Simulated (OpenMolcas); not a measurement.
# A workflow on quartet NO2, part 2 of 2

OpenMolcas 26.06.

## (5) The energy at SC-NEVPT2(3,3)/STO-3G (run 4)

File input.xyz:

```xyz
3

O      0.209760    -1.082190     0.000620
N     -0.265470    -0.009110    -0.145890
O      0.055690     1.091300     0.145270
```

File step4.inp:

```
* NO2 NEVPT2

&GATEWAY
 BasLib = $CurrDir
 Coord = input.xyz
 Basis = STO-3G
 Group = NoSym

&SEWARD

&RASSCF
 FileOrb = $CurrDir/step2.RasOrb
 Spin = 4
 Nactel = 3 0 0
 Inactive = 10
 Ras2 = 3
 OrbListing = Nothing
 OrbAppear = Compact

&CASPT2
 SC-NEVPT2
 Frozen = 3
```

The basis set STO-3G is read from a file made from the Basis Set Exchange's data (not shown).

Run with:

```console
$ export MOLCAS_MEM=1860
$ pymolcas step4.inp > step4.log
```

The log of the run:

```text
--- Start Module: gateway ---

                                              &GATEWAY

                       available to each process: 1.9 GB of memory, 1 thread

 Basis Set     1 Label: O.STO-3G
 Basis set is read from library:.
 basistype.tbl is not found

 Basis Set     2 Label: N.STO-3G
 Basis set is read from library:.
 basistype.tbl is not found

 Basis Set     3 Label: O.STO-3G
 Basis set is read from library:.
 basistype.tbl is not found

++    Symmetry information:
      ---------------------

                    Character Table for C1

                             E
                    a        1  x, y, xy, Rz, z, xz, Ry, yz, Rx, I
--

++    Basis set information:
      ----------------------

      Basis set label: O.STO-3G.........

      Electronic valence basis set:
      ------------------
      Associated Effective Charge   8.000000 au
      Associated Actual Charge      8.000000 au
      Nuclear Model: Point charge

      Shell  nPrim  nBasis  Cartesian Spherical Contaminant
         s       6       2        X
         p       3       1        X

      Basis set label: N.STO-3G.........

      Electronic valence basis set:
      ------------------
      Associated Effective Charge   7.000000 au
      Associated Actual Charge      7.000000 au
      Nuclear Model: Point charge

      Shell  nPrim  nBasis  Cartesian Spherical Contaminant
         s       6       2        X
         p       3       1        X

      Basis set label: O.STO-3G.........

      Electronic valence basis set:
      ------------------
      Associated Effective Charge   8.000000 au
      Associated Actual Charge      8.000000 au
      Nuclear Model: Point charge

      Shell  nPrim  nBasis  Cartesian Spherical Contaminant
         s       6       2        X
         p       3       1        X
--

++    Molecular structure info:
      -------------------------

                    ************************************************
                    **** Cartesian Coordinates / bohr, angstrom ****
                    ************************************************

     Center  Label                x              y              z                     x              y              z
        1      O1               0.396389      -2.045043       0.001172              0.209760      -1.082190       0.000620
        2      N2              -0.501666      -0.017215      -0.275692             -0.265470      -0.009110      -0.145890
        3      O3               0.105239       2.062258       0.274521              0.055690       1.091300       0.145270

                    ***************************************
                    *    InterNuclear Distances / bohr    *
                    ***************************************

               1 O1            2 N2            3 O3
    1 O1       0.000000
    2 N2       2.235003        0.000000
    3 O3       4.126670        2.235012        0.000000

                    *******************************************
                    *    InterNuclear Distances / angstrom    *
                    *******************************************

               1 O1            2 N2            3 O3
    1 O1       0.000000
    2 N2       1.182713        0.000000
    3 O3       2.183740        1.182717        0.000000

                    **************************************
                    *    Valence Bond Angles / degree    *
                    **************************************
                          Atom centers                 Phi
                      1 O1       2 N2       3 O3       134.79
--

            Nuclear Potential Energy             65.62056215 au

--- Stop Module: gateway /rc=_RC_ALL_IS_WELL_ ---

--- Start Module: seward ---

                                              &SEWARD

                       available to each process: 1.9 GB of memory, 1 thread

               SEWARD will generate:
                  Multipole Moment integrals up to order  2
                  Kinetic Energy integrals
                  Nuclear Attraction integrals (point charge)
                  One-Electron Hamiltonian integrals
                  Velocity integrals
                  Orbital angular momentum around (  0.0217   0.0007   0.0119 )
                  Velocity quadrupole around (  0.0217   0.0007   0.0119 )
                  Two-Electron Repulsion integrals

                   Integrals are discarded if absolute value <: 1.00E-14
                   Integral cutoff threshold is set to       <: 1.00E-16

            Nuclear Potential Energy             65.62056215 au

      Basis set specifications :
      Symmetry species         a
      Basis functions           15

--- Stop Module: seward /rc=_RC_ALL_IS_WELL_ ---

--- Start Module: rasscf ---

                                              &RASSCF

                       available to each process: 1.9 GB of memory, 1 thread

      Header of the ONEINT file:
      --------------------------

      OrdInt status: non-squared

      Cartesian coordinates in angstrom:
      -----------------------------------------------------
      No.  Label        X            Y            Z
      -----------------------------------------------------
       1   O1         0.20976000  -1.08219000   0.00062000
       2   N2        -0.26547000  -0.00911000  -0.14589000
       3   O3         0.05569000   1.09130000   0.14527000
      -----------------------------------------------------
      Nuclear repulsion energy =   65.62056215

++    Wave function specifications:
      -----------------------------

      Number of closed shell electrons          20
      Number of electrons in active shells       3
      Max number of holes in RAS1 space          0
      Max nr of electrons in RAS3 space          0
      Number of inactive orbitals               10
      Number of active orbitals                  3
      Number of secondary orbitals               2
      Spin quantum number                      1.5
      State symmetry                             1
--

++    Orbital specifications:
      -----------------------

      Symmetry species                           1
                                                 a
      Frozen orbitals                            0
      Inactive orbitals                         10
      Active orbitals                            3
      RAS1 orbitals                              0
      RAS2 orbitals                              3
      RAS3 orbitals                              0
      Secondary orbitals                         2
      Deleted orbitals                           0
      Number of basis functions                 15
--

++    CI expansion specifications:
      ----------------------------

      Number of CSFs                             1
      Number of determinants                     1
      Number of root(s) required                 1
      Root chosen for geometry opt.              1
      CI root used                               1

      highest root included in the CI            1
      max. size of the explicit Hamiltonian      1
--

++    Optimization specifications:
      ----------------------------

      RASSCF algorithm: Conventional
      Maximum number of macro iterations       200
      Maximum number of SX iterations          100
      Threshold for RASSCF energy            1.000E-08
      Threshold for max MO rotation          1.000E-01
      Threshold for max BLB element          1.000E-04
      Level shift parameter                  5.000E-01
      Make Quasi-Newton update
--

      The MO-coefficients are taken from the file:
      step2.RasOrb
      Title: RASSCF average (pseudo-natural) orbitals

      Total molecular charge    0.00

      ************************************************************************************************************************
      *                                            Wave function control section                                             *
      ************************************************************************************************************************

                                         RASSCF iterations: Energy and convergence statistics
                                         ----------------------------------------------------

          iter iter root      energy       change     param      element    value   shift minimum  type update hh:mm:ss
 Nr of preliminary CI iterations:   1
        1   1    3    1  -201.21293870    0.00E+00   2.13E-06    9  14 1  5.29E-06   0.22   0.00    SX    NO    0:00:00
        2   1    2    1  -201.21293870   -4.12E-11   1.37E-06    9  14 1  2.57E-06   0.22   0.00    SX    NO    0:00:00
        3   1    2    1  -201.21293870   -1.01E-11   8.05E-07    9  14 1  1.35E-06   0.22   0.00    SX    NO    0:00:00
        4   1    2    1  -201.21293870   -3.58E-12  -5.01E-07    9  14 1  7.28E-07   0.22   0.00    SX    NO    0:00:00
      Convergence after  4 iterations
        5   1    2    1  -201.21293870   -1.48E-12  -5.01E-07    9  14 1  4.07E-07   0.22   0.00    SX    NO    0:00:00

      ************************************************************************************************************************
                                                      Wave function printout:
                       occupation of active orbitals, and spin coupling of open shells (u,d: Spin up or down)
      ************************************************************************************************************************

      Note: transformation to natural orbitals
      has been made, which may change the order of the CSFs.

      printout of CI-coefficients larger than  0.05 for root  1
      energy=    -201.212939
      conf/sym  111     Coeff  Weight
             1  uuu   1.00000 1.00000

      Natural orbitals and occupation numbers for root  1
      sym 1:   1.000000   1.000000   1.000000

      ************************************************************************************************************************
      *                                                    Final results                                                     *
      ************************************************************************************************************************

++    Final optimization conditions:
      ------------------------------

      Average CI energy                            -201.21293870
      RASSCF energy for state  1                   -201.21293870
      Super-CI energy                                -0.00000000
      RASSCF energy change                           -0.00000000
      Max change in MO coefficients              -4.782E-07
      Max non-diagonal density matrix element    -5.005E-07
      Maximum BLB matrix element                  4.073E-07
      (orbital pair   9,  14 in symmetry   1)
      Norm of electronic gradient            7.068E-07
--

      Final state energy(ies):
      ------------------------

::    RASSCF root number  1 Total energy:   -201.21293870
      Von Neumann Entropy (Root   1) =  1.50000

      Mulliken population analysis for root number:  1
      -----------------------------------------------

++    Molecular charges:
      ------------------

      Mulliken charges per centre
      ---------------------------

                O1      N2      O3
      Total    7.9948  7.0103  7.9948

      N-E      0.0052 -0.0103  0.0052

      Total electronic charge=   23.000000

      Total            charge=   -0.000000
--

      Expectation values of various properties for root number:  1
      -----------------------------------------------------------

++    Molecular properties:
      ---------------------

      Charge (e):
                      =   -0.0000
      Dipole Moment (debye):
      Origin of the operator (angstrom)=    0.0115    0.0004    0.0063
                   X=  4.4609E-01               Y=  1.5321E-02               Z=  2.4509E-01           Total=  5.0921E-01
      Quadrupole Moment (debye*angstrom):
      Origin of the operator (angstrom)=    0.0115    0.0004    0.0063
                  XX= -1.3622E+01              XY=  1.1127E-01              XZ=  2.4576E-02              YY= -1.5200E+01
                  YZ= -1.0285E-01              ZZ= -1.3643E+01
      In traceless form (debye*angstrom)
                  XX=  7.9963E-01              XY=  1.6691E-01              XZ=  3.6864E-02              YY= -1.5675E+00
                  YZ= -1.5428E-01              ZZ=  7.6787E-01
--

      Mulliken spin population analysis for root number:  1
      ---------------------------------------------------

++    Molecular charges:
      ------------------

      Mulliken spin population per centre
      ---------------------------

                O1      N2      O3
      Total    1.0411  0.9179  1.0411

      Total electronic spin=    3.000000
--

      Average orbitals are written to the RASORB file
      Natural orbitals for root   1 are written to the RASORB.1 file
      Spin density orbitals for root   1 are written to the SPDORB.1 file

--- Stop Module: rasscf /rc=_RC_ALL_IS_WELL_ ---

--- Start Module: caspt2 ---

                                              &CASPT2

                       available to each process: 1.9 GB of memory, 1 thread

 ###############################################################################
 ###    WARNING: User changed nr of frozen orbitals.                         ###
 ###############################################################################

++    Wave function specifications:
      -----------------------------

      Number of closed shell electrons          14
      Number of electrons in active shells       3
      Max number of holes in RAS1 space          0
      Max number of electrons in RAS3 space      0
      Number of inactive orbitals                7
      Number of active orbitals                  3
      Number of secondary orbitals               2
      Spin quantum number                      1.5
      State symmetry                             1
      Number of CSFs                             1
      Number of CASSCF root(s) available         1
      NEVPT2 state passed to geometry opt.       1
      A file JOBMIX will be created
      This is a high spin open shell RHF reference function
--

++    Orbital specifications:
      -----------------------

      Symmetry species                           1
                                                 a
      Frozen orbitals                            3
      Inactive orbitals                          7
      Active orbitals                            3
      Secondary orbitals                         2
      Deleted orbitals                           0
      Number of basis functions                 15
--

++    NEVPT2 specifications:
      ----------------------

      Type of calculation                        SS-NEVPT2
      Internal contraction for energies          partially and strongly contracted
                                                 (PC-NEVPT2 and SC-NEVPT2)
      Denominator threshold for SC-NEVPT2        1.00E-09
      Fock operator                              state-specific
      0th-order Hamiltonian                      DYALL
      IPEA shift                                 0.00
      Real shift                                 0.00
      Imaginary shift                            0.00
      The input orbitals will be transformed to quasi-canonical
--

--------------------------------------------------------------------------------
 Estimated memory requirements:
  POLY3 :                   250087
  RHS:                      251044
  SIGMA :                   251008
  PRPCTL:                        0
 Available workspace:    232491919

++ NEVPT2 computation for group   1

********************************************************************************
 Multi-State initialization phase begins for group   1
--------------------------------------------------------------------------------
********************************************************************************
 Compute H0 matrices for state    1
--------------------------------------------------------------------------------
--------------------------------------------------------------------------------
 H0 matrices have been computed.

********************************************************************************
  NEVPT2 EQUATION SOLUTION
--------------------------------------------------------------------------------
 ###############################################################################
 ###    Location: AixRd                                                      ###
 ###    File: LUCIEX                                                         ###
 ###    Premature abort while reading buffer from disk                       ###
 ###    End of file reached                                                  ###
 ###############################################################################

--- Stop Module: caspt2 /rc=-6 ---

.########################.
.# Non-zero return code #.
.########################.

    Timing: Wall=1.01 User=0.72 System=0.28
```

It took 1.2 s on 1 thread of Intel Xeon 6975P-C (Granite Rapids), shared host; peak memory 0.37 GiB.

The run ended with an error.

## (6) The energy at MRCI(3,3)/STO-3G (run 5)

input.xyz is that of step 5.

File step5.input:

```
* NO2 MRCI

&GATEWAY
 BasLib = $CurrDir
 Coord = input.xyz
 Basis = STO-3G
 Group = NoSym

&SEWARD

&RASSCF
 FileOrb = $CurrDir/step2.RasOrb
 Spin = 4
 Nactel = 3 0 0
 Inactive = 10
 Ras2 = 3
 OrbListing = Nothing
 OrbAppear = Compact

&MOTRA
 LumOrb
 Frozen = 3

&GUGA
 Electrons = 17
 Spin = 4
 Inactive = 7
 Active = 3
 CIAll = 1

&MRCI
 SDCI
```

The basis set STO-3G is read from a file made from the Basis Set Exchange's data (not shown).

Run with:

```console
$ export MOLCAS_MEM=1860
$ pymolcas step5.input > step5.log
```

The log of the run, cut to the lines that bear on the results:

```text
--- Start Module: gateway ---
[...]
--- Stop Module: gateway /rc=_RC_ALL_IS_WELL_ ---
[...]
      Basis functions           15
[...]
      Number of active orbitals                  3
[...]
      Spin quantum number                      1.5
[...]
      Active orbitals                            3
[...]
      Number of CSFs                             1
[...]
      Number of root(s) required                 1
[...]
      Convergence after  4 iterations
[...]
      printout of CI-coefficients larger than  0.05 for root  1
      energy=    -201.212939
      conf/sym  111     Coeff  Weight
             1  uuu   1.00000 1.00000
      Natural orbitals and occupation numbers for root  1
      sym 1:   1.000000   1.000000   1.000000
      ************************************************************************************************************************
      *                                                    Final results                                                     *
[...]
::    RASSCF root number  1 Total energy:   -201.21293870
[...]
      Dipole Moment (debye):
      Origin of the operator (angstrom)=    0.0115    0.0004    0.0063
                   X=  4.4609E-01               Y=  1.5321E-02               Z=  2.4509E-01           Total=  5.0921E-01
      Quadrupole Moment (debye*angstrom):
[...]
      *** WARNING: Default frozen orbitals is overwritten by user input.
      *** Default values:   3
[...]
--- Start Module: guga ---
[...]
--- Stop Module: guga /rc=_RC_ALL_IS_WELL_ ---
--- Start Module: mrci ---
[...]
       (But an ACPF correction will be computed)
       USE THE DEFAULT ACPF G-VALUE GFAC=  0.11764705882352941
[...]
                      CI ENERGY:  -201.32154466
[...]
                ACPF CORRECTION:    -0.00838344
[...]
      Total electronic charge=   23.000000
      Total            charge=   -0.000000
[...]
     ACPF CORRECTION:     -0.00838344
[...]
  CI State   1     Total energy:   -201.32154466     QDav:     -0.00960004     QACPF:     -0.00838344
[...]
--- Stop Module: mrci /rc=_RC_ALL_IS_WELL_ ---
[...]
```

It took 1.2 s on 1 thread of Intel Xeon 6975P-C (Granite Rapids), shared host; peak memory 0.37 GiB.

## (7) Outcome

What follows sums up all 2 parts.

| quantity | value |
| --- | --- |
| run 1, UHF/STO-3G: total energy | -201.21728 Eh |
| run 1, UHF/STO-3G: dipole moment | 0.50 D |
| run 1, UHF/STO-3G: HOMO energy (highest over α and β) | -7.50 eV |
| run 1, UHF/STO-3G: LUMO energy (lowest over α and β) | 4.90 eV |
| run 1, UHF/STO-3G: ⟨S²⟩ | 3.760 |
| run 2, CASSCF(3,3)/STO-3G: total energy | -201.21294 Eh |
| run 2, CASSCF(3,3)/STO-3G: dipole moment (CASSCF density) | 0.51 D |
| run 3, CASPT2(3,3)/STO-3G: total energy | -201.30000 Eh |
| run 3, CASPT2(3,3)/STO-3G: dipole moment (CASSCF density) | 0.51 D |
| run 5, MRCI(3,3)/STO-3G: total energy | -201.32154 Eh |
| run 5, MRCI(3,3)/STO-3G: dipole moment (CASSCF density) | 0.51 D |
| run 4, SC-NEVPT2(3,3)/STO-3G | no result (crashed) |

In words: 1 of the 5 runs did not end normally.
